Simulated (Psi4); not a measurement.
# BrF (bromine fluoride): B3LYP/STO-3G (sweep point 1)

Aim: the energy change on altering one bond length of BrF (bromine fluoride) at B3LYP/STO-3G (sweep point 1), from 2 runs. 

The calculation is run with Psi4 1.11.

**What is known from experiment.**

All values here are compiled ones for gaseous BrF, better suited to checking a calculation broadly than to fine tests.

The bond length is given as 1.76 Å, mainly from molecular spectroscopy [4], and as 1.7556 Å [5]. The second is an older value, slightly below the usual equilibrium length of 1.76 Å, so its last two digits should carry little weight.

The bond dissociation energy is 59.4 kcal/mol at 298 K [9]. The same figure recurs elsewhere [10][11] and counts once; it is old, and some later compilations give more. A static calculation without spin-orbit coupling should come out roughly 4 kcal/mol higher, mostly because of the splitting in atomic bromine. Zero-point energy, about 1 kcal/mol, is nearly cancelled by the thermal correction to 298 K.

The formation enthalpy is −58.6 kJ/mol at 298.15 K [1], −12.1 ± 0.4 kcal/mol (about −51 kJ/mol) at 0 K [3], and −93.8 kJ/mol in another compilation [2]. The first two agree once the heat content of the elements, chiefly condensed bromine, is allowed for. Combined with the enthalpies of the gaseous atoms, −58.6 kJ/mol also reproduces the dissociation energy above, whereas −93.8 kJ/mol would require a bond stronger by some 35 kJ/mol and is doubtful.

The dipole moment is listed as 1.42 D [6] and 1.29 D [7]. The lower figure is an old microwave value, and later measurements support the higher.

The ⁷⁹Br quadrupole coupling is 1089.0 MHz in magnitude [8], an old value that tests the size of the computed field gradient but not its sign.

Sources

[1] a printed reference work, on standard electrode potentials and thermochemical data tables
[2] a printed reference work, on standard thermodynamic properties of inorganic substances
[3] a printed reference work, on enthalpies of formation of small gas molecules
[4] a printed reference work, on bond energies and bond lengths of simple molecules
[5] a printed reference work, on bond force constants and lengths of diatomic molecules
[6] a printed reference work, on molecular shape, bond polarity and dipole moments
[7] a printed reference work, on preparation and properties of halogen fluorides
[8] a printed reference work, on nuclear quadrupole coupling in diatomic halides
[9] a printed reference work, on bond dissociation energies of gaseous molecules
[10] a printed reference work, on lone pairs, electronegativity and diatomic bond energies
[11] a printed reference work, on thermodynamic properties of gaseous interhalogen compounds

The runs below aren't set against these values.

## 1. The structure to begin with

The species is BrF (2 atoms), meant as a singlet with charge 0. As SMILES, `FBr`. The coordinates come from a PBE0-D4/def2-TZVP relaxation.

Bond lengths: F1–Br2 1.754 Å.

## 2. The energy at B3LYP/STO-3G (sweep point 1)

Contents of input.in:

```
memory 1.6 GB

molecule m {
  0 1
  F      0.000000     0.000000     0.023210
  Br     0.000000     0.000000     1.776730
  units angstrom
  symmetry c1
}

set {
  reference            rks
  puream               true
  scf_type             pk
  dft_radial_points    99
  dft_spherical_points 590
}

energy('b3lyp/STO-3G')
print_variables()
```

The run is started by

```
psi4 -i input.in -o input.out -n 1
```

input.out, cut to the lines that bear on the results:

```text
[...]
  Running in c1 symmetry.
[...]
  Nuclear repulsion =   95.060690132447888
[...]
  Multiplicity = 1
[...]
  Nalpha       = 22
  Nbeta        = 22
[...]
    Number of basis functions: 23
[...]
   @RKS iter   1: -2644.28532571356300   -1.14259e+00   7.24227e-03 ADIIS/DIIS
[...]
   @RKS iter   6: -2644.30422534622585   -1.24601e-09   1.11747e-07 DIIS
[...]
    Orbital Energies [Eh]
    ---------------------
    Doubly Occupied:
       1A   -477.327776     2A    -60.421785     3A    -55.605379
       4A    -55.599389     5A    -55.599389     6A    -24.384331
       7A     -7.992935     8A     -5.965579     9A     -5.941322
      10A     -5.941322    11A     -1.669064    12A     -1.661886
      13A     -1.661886    14A     -1.644799    15A     -1.644799
      16A     -1.097840    17A     -0.623109    18A     -0.350547
      19A     -0.288087    20A     -0.288087    21A     -0.165765
      22A     -0.165765
[...]
  @RKS Final Energy: -2644.30422534622585
   => Energetics <=
    Nuclear Repulsion Energy =             95.0606901324478883
    One-Electron Energy =               -3888.7972511661337194
    Two-Electron Energy =                1231.7584625949752990
    DFT Exchange-Correlation Energy =     -82.3261269075150608
    Empirical Dispersion Energy =           0.0000000000000000
    VV10 Nonlocal Energy =                  0.0000000000000000
    Total Energy =                      -2644.3042253462258486
[...]
 Multipole Moments:
 ------------------------------------------------------------------------------------
     Multipole            Electronic (a.u.)      Nuclear  (a.u.)        Total (a.u.)
 ------------------------------------------------------------------------------------
 L = 1.  Multiply by 2.5417464519 to convert [e a0] to [Debye]
 Dipole X            :          0.0000000            0.0000000            0.0000000
 Dipole Y            :          0.0000000            0.0000000            0.0000000
 Dipole Z            :          1.5539195           -1.5337389            0.0201806
 Magnitude           :                                                    0.0201806
[...]
```

Run time: 3.6 s. Hardware: 1 thread of Intel Xeon at 2.70GHz, shared host; peak memory 0.27 GiB.

## 3. The distorted shape, same level

Contents of input.dat:

```
memory 1600 MB

molecule {
  0 1
  F      0.000000     0.000000    -0.853570
  Br     0.000000     0.000000     1.776730
  symmetry c1
}

set basis STO-3G
set puream true
set scf_type pk
set dft_radial_points 99
set dft_spherical_points 590

e_tot, wfn = energy('b3lyp', return_wfn=True)
print_variables()
```

The run is started by

```
psi4 input.dat output.dat -n 1
```

output.dat, cut to the lines that bear on the results:

```text
[...]
  Running in c1 symmetry.
[...]
  Nuclear repulsion =   63.373311546610658
[...]
  Multiplicity = 1
[...]
  Nalpha       = 22
  Nbeta        = 22
[...]
    Number of basis functions: 23
[...]
   @RKS iter   1: -2643.93312346007860   -1.02275e+00   1.47764e-02 ADIIS/DIIS
[...]
   @RKS iter  16: -2644.18274735234581   -2.65509e-07   6.89755e-07 DIIS
[...]
    Orbital Energies [Eh]
    ---------------------
    Doubly Occupied:
       1A   -477.280972     2A    -60.377093     3A    -55.560371
       4A    -55.554891     5A    -55.554891     6A    -24.385982
       7A     -7.952636     8A     -5.923775     9A     -5.902265
      10A     -5.902265    11A     -1.626414    12A     -1.621281
      13A     -1.621281    14A     -1.605700    15A     -1.605700
      16A     -1.027669    17A     -0.610931    18A     -0.248671
      19A     -0.223428    20A     -0.223428    21A     -0.195122
      22A     -0.195122
[...]
  @RKS Final Energy: -2644.18274735234581
   => Energetics <=
    Nuclear Repulsion Energy =             63.3733115466106582
    One-Electron Energy =               -3826.9049978520806690
    Two-Electron Energy =                1201.6072200099104066
    DFT Exchange-Correlation Energy =     -82.2582810567858189
    Empirical Dispersion Energy =           0.0000000000000000
    VV10 Nonlocal Energy =                  0.0000000000000000
    Total Energy =                      -2644.1827473523458139
[...]
 Multipole Moments:
 ------------------------------------------------------------------------------------
     Multipole            Electronic (a.u.)      Nuclear  (a.u.)        Total (a.u.)
 ------------------------------------------------------------------------------------
 L = 1.  Multiply by 2.5417464519 to convert [e a0] to [Debye]
 Dipole X            :         -0.0000000            0.0000000           -0.0000000
 Dipole Y            :          0.0000000            0.0000000            0.0000000
 Dipole Z            :          2.2502466           -2.3006258           -0.0503792
 Magnitude           :                                                    0.0503792
[...]
```

Wall time 4.5 s (1 thread of Intel Xeon at 2.70GHz, shared host); peak memory 0.26 GiB.

## 4. What came out

At B3LYP/STO-3G (sweep point 1):

| quantity | value |
| --- | --- |
| first shape: total energy | -2644.30423 Eh |
| first shape: dipole moment | 0.05 D |
| first shape: HOMO energy | -4.51 eV |
| first shape: LUMO energy | 2.07 eV |
| first shape: HOMO–LUMO gap | 6.58 eV |
| distorted shape: total energy | -2644.18275 Eh |
| distorted shape: dipole moment | 0.13 D |
| distorted shape: HOMO energy | -5.31 eV |
| distorted shape: LUMO energy | -3.41 eV |
| distorted shape: HOMO–LUMO gap | 1.90 eV |
| energy change with the F1–Br2 bond stretched from 1.754 to 2.630 Å | 3.306 eV |

One bond (distorted shape) is far stretched, which a spin-restricted single reference describes badly; a broken-symmetry solution may lie lower. With the F1–Br2 bond stretched from 1.754 to 2.630 Å the energy rises by 3.31 eV (319 kJ/mol). The first shape isn't relaxed at this level, so the change isn't measured from a minimum. A restricted reference can't describe the breaking bond well at this length. The minimal basis adds a large error of its own.
